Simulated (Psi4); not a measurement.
# ICl (SMILES ClI), run twice

Wanted: a single-point energy of ICl, MP4/def2-SVPD (core potential).

The calculation is run with Psi4 1.11.

2 further runs of the same task are left out: 1 that didn't finish, 1 set aside as unsound or not needed.

**What is known from experiment.**

All values here are compiled ones from reference works and refer to the gas.

Thermochemistry gives a small positive enthalpy of formation from the elements. At 298 K it is 17.5 ± 0.1 kJ/mol [2], and another compilation has a standard value of 4.25 kcal/mol [1], about 18 kJ/mol. At 0 K the values are 19.1 ± 0.1 kJ/mol [2] and 4.574 ± 0.025 kcal/mol [3], which agree within their uncertainties. The reference state of iodine is the crystal, so a calculated formation enthalpy also needs the energy of solid iodine; the dissociation energy avoids this.

For dissociation into atoms, compiled thermochemical data give 49.6 kcal/mol at 298 K [4]. This is slightly low for that temperature, where the usual value is a little over 50 kcal/mol. Other compilations give an experimental bond energy of 50.5 kcal/mol [5] and a dissociation energy of 2.16 eV [6], about 50 kcal/mol. A static calculation without spin-orbit coupling overestimates the dissociation energy by roughly 0.35 eV, mostly because it misses the fine-structure lowering of the free iodine atom, and by a further 0.02 eV or so if zero-point energy is omitted.

Ionisation of the molecule requires 10.088 ± 0.01 eV [2].

For the bond length, a compilation based mainly on molecular spectroscopy gives 2.32 Å [7], and another gives 2.3207 Å [8].

Hyperfine structure in the microwave rotational spectrum gives a ³⁵Cl quadrupole coupling constant, eQq/h, of −82.5 MHz [10]; the same magnitude appears in a second compilation [9]. This is an older result, and later work gives about −86 MHz. For ¹²⁷I the compiled magnitude is 2944 MHz [9], also an old value, with later measurements slightly smaller.

Sources

[1] a printed reference work, on standard formation enthalpies of inorganic substances
[2] a printed reference work, on gas-phase ionization energies and ion thermochemistry of chlorine compounds
[3] a printed reference work, on enthalpies of formation of small gas molecules
[4] a printed reference work, on bond dissociation energies of gaseous molecules
[5] a printed reference work, on polar covalence and bond energies of gaseous halides
[6] a printed reference work, on electron affinities and diatomic molecule dissociation energies
[7] a printed reference work, on bond energies and bond lengths of simple molecules
[8] a printed reference work, on bond force constants and lengths of diatomic molecules
[9] a printed reference work, on nuclear quadrupole coupling in diatomic halides
[10] a printed reference work, on nuclear quadrupole coupling constants and chemical bonding

This is context; the session makes no direct comparison.

**1. The system as given**

ICl has 2 atoms, charge 0, and is taken as a singlet. SMILES: `ClI`. The coordinates come from a GFN2-xTB relaxation.

Bond lengths: Cl1–I2 2.307 Å.

**2. First attempt**

job.json

```json
{
 "schema_name": "qcschema_input",
 "schema_version": 1,
 "molecule": {
  "schema_name": "qcschema_molecule",
  "schema_version": 2,
  "symbols": ["Cl", "I"],
  "geometry": [0.0, 0.0, 0.0, 0.0, 0.0, 4.3586911],
  "molecular_charge": 0,
  "molecular_multiplicity": 1,
  "fix_symmetry": "c1"
 },
 "driver": "energy",
 "model": {
  "method": "mp4",
  "basis": "def2-SVPD"
 },
 "keywords": {
  "scf_type": "pk",
  "num_frozen_docc": 20
 }
}
```

On the command line:

```bash
$ psi4 --qcschema job.json -n 1 --memory 1600MB
```

stdout:

```text
[...]
    !!!  WARNING: ECP capability is in beta. Please check occupations closely.  !!!
[...]
  Running in c1 symmetry.
[...]
  Nuclear repulsion =   97.506336248512781
[...]
  Multiplicity = 1
[...]
  Nalpha       = 21
  Nbeta        = 21
[...]
    Number of basis functions: 62
[...]
   @RHF iter   1:  -755.80427317763622   -2.31740e+00   9.50898e-03 ADIIS/DIIS
[...]
   @RHF iter  12:  -756.00121837307620   -5.45697e-12   4.96768e-09 DIIS
[...]
    Orbital Energies [Eh]
    ---------------------
    Doubly Occupied:
       1A   -104.837578     2A    -10.596630     3A     -8.071706
       4A     -8.067671     5A     -8.067671     6A     -7.791824
       7A     -5.653018     8A     -5.633131     9A     -5.633131
      10A     -2.348923    11A     -2.340618    12A     -2.340618
      13A     -2.320045    14A     -2.320045    15A     -1.126564
      16A     -0.893855    17A     -0.537829    18A     -0.515345
      19A     -0.515345    20A     -0.389068    21A     -0.389068
[...]
  @RHF Final Energy:  -756.00121837307620
   => Energetics <=
    Nuclear Repulsion Energy =             97.5063362485127811
    One-Electron Energy =               -1346.2357457786599753
    Two-Electron Energy =                 492.7281911570709667
    Total Energy =                       -756.0012183730761990
[...]
 Multipole Moments:
 ------------------------------------------------------------------------------------
     Multipole            Electronic (a.u.)      Nuclear  (a.u.)        Total (a.u.)
 ------------------------------------------------------------------------------------
 L = 1.  Multiply by 2.5417464519 to convert [e a0] to [Debye]
 Dipole X            :         -0.0000000            0.0000000           -0.0000000
 Dipole Y            :          0.0000000            0.0000000            0.0000000
 Dipole Z            :         35.0824912          -34.5509367            0.5315545
 Magnitude           :                                                    0.5315545
[...]
      * MP2 total energy:                   -756.009795849683
[...]
      * MP3 total energy:                   -756.011755513934
[...]
```

The result, in JSON:

```text
{
 "driver": "energy",
 "model": {
  "method": "mp4",
  "basis": "def2-SVPD"
 },
 "success": true,
 "return_result": -756.0122879028334,
 "properties": {
  "calcinfo_nbasis": 62,
  "calcinfo_nmo": 62,
  "calcinfo_nalpha": 21,
  "calcinfo_nbeta": 21,
  "calcinfo_natom": 2,
  "nuclear_repulsion_energy": 97.50633624851278,
  "return_energy": -756.0122879028334,
  "scf_one_electron_energy": -1346.23574577866,
  "scf_two_electron_energy": 492.72819115707097,
  "scf_dipole_moment": [-4.8756160701787825e-09, 1.3166317710765078e-09, 0.5315544518852704],
  "scf_total_energy": -756.0012183730762,
  "scf_iterations": 12,
  "mp2_same_spin_correlation_energy": 0.0,
  "mp2_opposite_spin_correlation_energy": -0.008577476606944804,
  "mp2_singles_energy": 0.0,
  "mp2_doubles_energy": -0.008577476606944804,
  "mp2_correlation_energy": -0.008577476606944804,
  "mp2_total_energy": -756.0097958496831
 }
}
```

Wall time 1.8 s (1 thread of Intel Xeon 6975P-C (Granite Rapids), shared host); peak memory 0.27 GiB.

**3. Diagnosis**

It ran to the end. The result can't be trusted all the same.

The cause is that too many or the wrong orbitals are frozen. In place of `"num_frozen_docc": 20`, `psi4 --qcschema job.json -n 1 --memory 1600MB` the sound input has `"num_frozen_docc": 9`, `psi4 --qcschema input.json -n 1 --memory 1600MB`.

**4. Try two**

input.json

```json
{
 "schema_name": "qcschema_input",
 "schema_version": 1,
 "molecule": {
  "schema_name": "qcschema_molecule",
  "schema_version": 2,
  "symbols": ["Cl", "I"],
  "geometry": [0.0, 0.0, 0.0, 0.0, 0.0, 4.3586911],
  "molecular_charge": 0,
  "molecular_multiplicity": 1,
  "fix_symmetry": "c1"
 },
 "driver": "energy",
 "model": {
  "method": "mp4",
  "basis": "def2-SVPD"
 },
 "keywords": {
  "scf_type": "pk",
  "num_frozen_docc": 9
 }
}
```

On the command line:

```bash
$ psi4 --qcschema input.json -n 1 --memory 1600MB
```

stdout:

```text
[...]
    !!!  WARNING: ECP capability is in beta. Please check occupations closely.  !!!
[...]
  Running in c1 symmetry.
[...]
  Nuclear repulsion =   97.506336248512781
[...]
  Multiplicity = 1
[...]
  Nalpha       = 21
  Nbeta        = 21
[...]
    Number of basis functions: 62
[...]
   @RHF iter   1:  -755.80427317763622   -2.31740e+00   9.50898e-03 DIIS/ADIIS
[...]
   @RHF iter  12:  -756.00121837307620   -5.45697e-12   4.96768e-09 DIIS
[...]
    Orbital Energies [Eh]
    ---------------------
    Doubly Occupied:
       1A   -104.837578     2A    -10.596630     3A     -8.071706
       4A     -8.067671     5A     -8.067671     6A     -7.791824
       7A     -5.653018     8A     -5.633131     9A     -5.633131
      10A     -2.348923    11A     -2.340618    12A     -2.340618
      13A     -2.320045    14A     -2.320045    15A     -1.126564
      16A     -0.893855    17A     -0.537829    18A     -0.515345
      19A     -0.515345    20A     -0.389068    21A     -0.389068
[...]
  @RHF Final Energy:  -756.00121837307620
   => Energetics <=
    Nuclear Repulsion Energy =             97.5063362485127811
    One-Electron Energy =               -1346.2357457786599753
    Two-Electron Energy =                 492.7281911570709667
    Total Energy =                       -756.0012183730761990
[...]
 Multipole Moments:
 ------------------------------------------------------------------------------------
     Multipole            Electronic (a.u.)      Nuclear  (a.u.)        Total (a.u.)
 ------------------------------------------------------------------------------------
 L = 1.  Multiply by 2.5417464519 to convert [e a0] to [Debye]
 Dipole X            :         -0.0000000            0.0000000           -0.0000000
 Dipole Y            :          0.0000000            0.0000000            0.0000000
 Dipole Z            :         35.0824912          -34.5509367            0.5315545
 Magnitude           :                                                    0.5315545
[...]
      * MP2 total energy:                   -756.270324750278
[...]
      * MP3 total energy:                   -756.290439543139
[...]
```

The result, in JSON:

```text
{
 "driver": "energy",
 "model": {
  "method": "mp4",
  "basis": "def2-SVPD"
 },
 "success": true,
 "return_result": -756.2990228977046,
 "properties": {
  "calcinfo_nbasis": 62,
  "calcinfo_nmo": 62,
  "calcinfo_nalpha": 21,
  "calcinfo_nbeta": 21,
  "calcinfo_natom": 2,
  "nuclear_repulsion_energy": 97.50633624851278,
  "return_energy": -756.2990228977046,
  "scf_one_electron_energy": -1346.23574577866,
  "scf_two_electron_energy": 492.72819115707097,
  "scf_dipole_moment": [-4.8756160701787825e-09, 1.3166317710765078e-09, 0.5315544518852704],
  "scf_total_energy": -756.0012183730762,
  "scf_iterations": 12,
  "mp2_same_spin_correlation_energy": -0.07572605010329973,
  "mp2_opposite_spin_correlation_energy": -0.19338032709822717,
  "mp2_singles_energy": 0.0,
  "mp2_doubles_energy": -0.2691063772015269,
  "mp2_correlation_energy": -0.2691063772015269,
  "mp2_total_energy": -756.2703247502777
 }
}
```

Run time: 2.5 s. Hardware: 1 thread of Intel Xeon 6975P-C (Granite Rapids), shared host; peak memory 0.28 GiB.

**5. Outcome**

At MP4/def2-SVPD (core potential):

| quantity | value |
| --- | --- |
| total energy | -756.29902 Eh |
| HOMO energy (Hartree–Fock orbitals) | -10.59 eV |
| LUMO energy (Hartree–Fock orbitals) | -0.28 eV |
| HOMO–LUMO gap (Hartree–Fock orbitals) | 10.30 eV |
| correlation energy (9 core orbitals frozen) | -297.8 mEh |

**Reading.** The first attempt's energy was +7.802 eV off this one.
